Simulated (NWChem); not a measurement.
**MPWB1K-D3(BJ)/pcseg-2 (density fitting, esp resp) run of MgF2 (SMILES [F][Mg][F])**

What is the electrostatic solvation energy at fixed shape (COSMO-KS, propanol) of MgF2 at MPWB1K-D3(BJ)/pcseg-2 (density fitting, esp resp)? 

Program for the calculation: NWChem 7.3.0.

2 further runs of the same task are left out: 1 that didn't finish, 1 set aside as unsound or not needed.

**Experimental background.**

All the values below are compiled ones from reference works, and they serve as general checks rather than fine tests.

The standard enthalpy of formation of the gas from the elements is given as −723.5 kJ/mol [1]. An older compiled value, −182.9 kcal/mol at 298.15 K [2], is about 40 kJ/mol more negative. The first is the better reference, since it lies close to the modern value of about −174 kcal/mol and the second does not.

The mean Mg–F bond energy is listed as 131.3 kcal/mol [5]. This is half the energy of separating the molecule into atoms, not the energy needed to remove the first fluorine. It is also an old figure, some 8 kcal/mol above what modern thermochemistry gives.

The Mg–F bond length is 177 pm in the isolated molecule [6], an older value from electron diffraction at high temperature. It is suited only to a check to within a few picometres, and thermal motion makes it longer than the calculated equilibrium distance.

Two sets of vibrational frequencies refer to molecules held in a matrix. One, listed for a linear molecule, has the symmetric stretch at 550, the bend at 249 and the antisymmetric stretch at 842 cm⁻¹ [3]. The other, listed for a bent molecule, has 477, 240 and 840 cm⁻¹ [4]. The bent geometry, the 477 cm⁻¹ assignment and the assignment of the bend have all been disputed, so the antisymmetric stretch is the most useful of the three for comparison. Anharmonicity and the interaction with the matrix both tend to place its observed band below the harmonic frequency calculated for the free molecule.

Sources

[1] a printed reference work, on thermodynamic data and electrode potentials of magnesium compounds
[2] a printed reference work, on thermodynamic tables of gaseous halides and elements
[3] a printed reference work, on vibrational frequencies of triatomic metal halide molecules
[4] a printed reference work, on vibrational frequencies of triatomic metal halides
[5] a printed reference work, on polar covalence and bond energies of gaseous halides
[6] a printed reference work, on bonding and geometry of period 3 fluorides

This is context; the session makes no direct comparison.

## Step 1: The structure to begin with

The species is MgF2 (3 atoms), meant as a singlet with charge 0. SMILES: `[F][Mg][F]`. The shape is that of a PBE0-D4/def2-TZVP optimisation.

Bond lengths: F1–Mg2 1.746 Å, Mg2–F3 1.746 Å. Angles: F1–Mg2–F3 180.0°.

## Step 2: The energy at MPWB1K-D3(BJ)/pcseg-2 (density fitting, esp resp)

The input, f2mg.nw:

```
start f2mg
title "F2Mg MPWB1K"
memory stack 880 mb heap 220 mb global 1100 mb
geometry noautoz
  F       -1.414800       0.734800      -0.700800
  Mg      -0.003600      -0.021600      -0.004400
  F        1.407500      -0.778000       0.691900
end
basis "ao basis" spherical
  * library pcseg-2
end
basis "cd basis" spherical
  * library "dgauss a2 dft coulomb fitting"
end
dft
  xc mpwb1k
  disp vdw 4
  grid fine
  noprint "final vectors analysis"
end
esp
  restrain
  recalculate
end
task dft
task esp
```

On the command line:

```
$ nwchem f2mg.nw > f2mg.out
```

Standard output:

```text
[...]
 Group name             D4h
[...]
          Wavefunction type:  closed shell.
          No. of atoms     :     3
          No. of electrons :    30
[...]
          Charge           :     0
          Spin multiplicity:     1
[...]
          AO basis - number of functions:    79
[...]
              XC Information
              --------------
                       MPWB1K Method XC Functional
                     Hartree-Fock (Exact) Exchange  0.440
                        mPW91  Exchange Functional  0.560
                         B95 Correlation Potential  1.000
[...]
 d= 0,ls=0.0,diis     1   -399.8391111645 -4.78D+02  1.28D-02  1.05D+00     0.5
[...]
 d= 0,ls=0.0,diis     6   -399.9520214953 -4.18D-07  3.89D-06  8.00D-08     1.6
         Total DFT energy =     -399.952021495277
      One electron energy =     -715.603298645333
           Coulomb energy =      275.515460412847
    Exchange-Corr. energy =      -37.605226768416
 Nuclear repulsion energy =       77.741581078584
    Dispersion correction =       -0.000537572960
[...]
 Dipole moment                                  0.000616    0.000613    0.000613
 Quadrupole moment Qxx                         14.498988   14.472282   14.472282
                   Qyy                         14.498988   14.472282   14.472282
                   Qzz                        -28.997976  -28.944565  -28.944565
[...]
```

Run time: 2.4 s. Hardware: 1 thread of Intel Xeon 6975P-C (Granite Rapids), shared host; peak memory 0.25 GiB.

## Step 3: The energy at MPWB1K-D3(BJ)/pcseg-2 (density fitting, COSMO-KS propanol, esp resp)

The input, f2mg.nw:

```
START f2mg
TITLE "F2Mg energy"
memory stack 880 mb heap 220 mb global 1100 mb

GEOMETRY units atomic noautoz
 F   -2.67358452   1.38857076  -1.32432007
 Mg  -0.00680301  -0.04081808  -0.00831479
 F    2.65978952  -1.47020692   1.30750151
END

BASIS spherical
 F library pcseg-2
 Mg library pcseg-2
END

BASIS "cd basis" spherical
 F library "dgauss a2 dft coulomb fitting"
 Mg library "dgauss a2 dft coulomb fitting"
END

COSMO
 solvent propanol
 do_cosmo_ks true
END

DFT
 xc mpwb1k
 disp vdw 4
 grid fine
END

ESP
 restrain
 recalculate
END

TASK dft energy
TASK esp
```

On the command line:

```
$ nwchem f2mg.nw > f2mg.out
```

Standard output:

```text
[...]
 Group name             D4h
[...]
          Wavefunction type:  closed shell.
          No. of atoms     :     3
          No. of electrons :    30
[...]
          Charge           :     0
          Spin multiplicity:     1
[...]
          AO basis - number of functions:    79
[...]
              XC Information
              --------------
                       MPWB1K Method XC Functional
                     Hartree-Fock (Exact) Exchange  0.440
                        mPW91  Exchange Functional  0.560
                         B95 Correlation Potential  1.000
[...]
 d= 0,ls=0.0,diis     1   -399.8391111578 -4.78D+02  1.28D-02  1.05D+00     0.5
[...]
 d= 0,ls=0.0,diis     6   -400.0169850230 -3.46D-07  1.70D-06  1.00D-08     4.2
         Total DFT energy =     -400.016985022953
      One electron energy =     -714.141519791438
           Coulomb energy =      275.288628586731
    Exchange-Corr. energy =      -37.625172563500
 Nuclear repulsion energy =       77.741575473886
    Dispersion correction =       -0.000537572952
[...]
 Dipole moment                                  0.000720    0.000716    0.000716
 Quadrupole moment Qxx                         16.977449   16.950693   16.950693
                   Qyy                         16.977449   16.950693   16.950693
                   Qzz                        -33.954897  -33.901385  -33.901385
[...]
```

It took 5.1 s on 1 thread of Intel Xeon 6975P-C (Granite Rapids), shared host; peak memory 0.25 GiB.

## Step 4: Outcome

At MPWB1K-D3(BJ)/pcseg-2 (density fitting, esp resp):

| quantity | value |
| --- | --- |
| gas phase: total energy | -399.95202 Eh |
| gas phase: dipole moment | 0.00 D |
| gas phase: dispersion energy | -1.41 kJ/mol |
| COSMO-KS, propanol: total energy | -400.01699 Eh |
| COSMO-KS, propanol: dipole moment | 0.00 D |
| COSMO-KS, propanol: HOMO energy | -11.26 eV |
| COSMO-KS, propanol: LUMO energy | 0.22 eV |
| COSMO-KS, propanol: HOMO–LUMO gap | 11.48 eV |
| COSMO-KS, propanol: dispersion energy | -1.41 kJ/mol |
| COSMO-KS, propanol: solvent term in the energy | -170.6 kJ/mol |
| energy change from gas to solvent at fixed shape | -1.768 eV |

**Reading.** The solvent model (COSMO-KS, propanol) lowers the energy by 1.77 eV (−171 kJ/mol) at the same shape. It holds the electrostatic part alone, without cavity or dispersion terms.
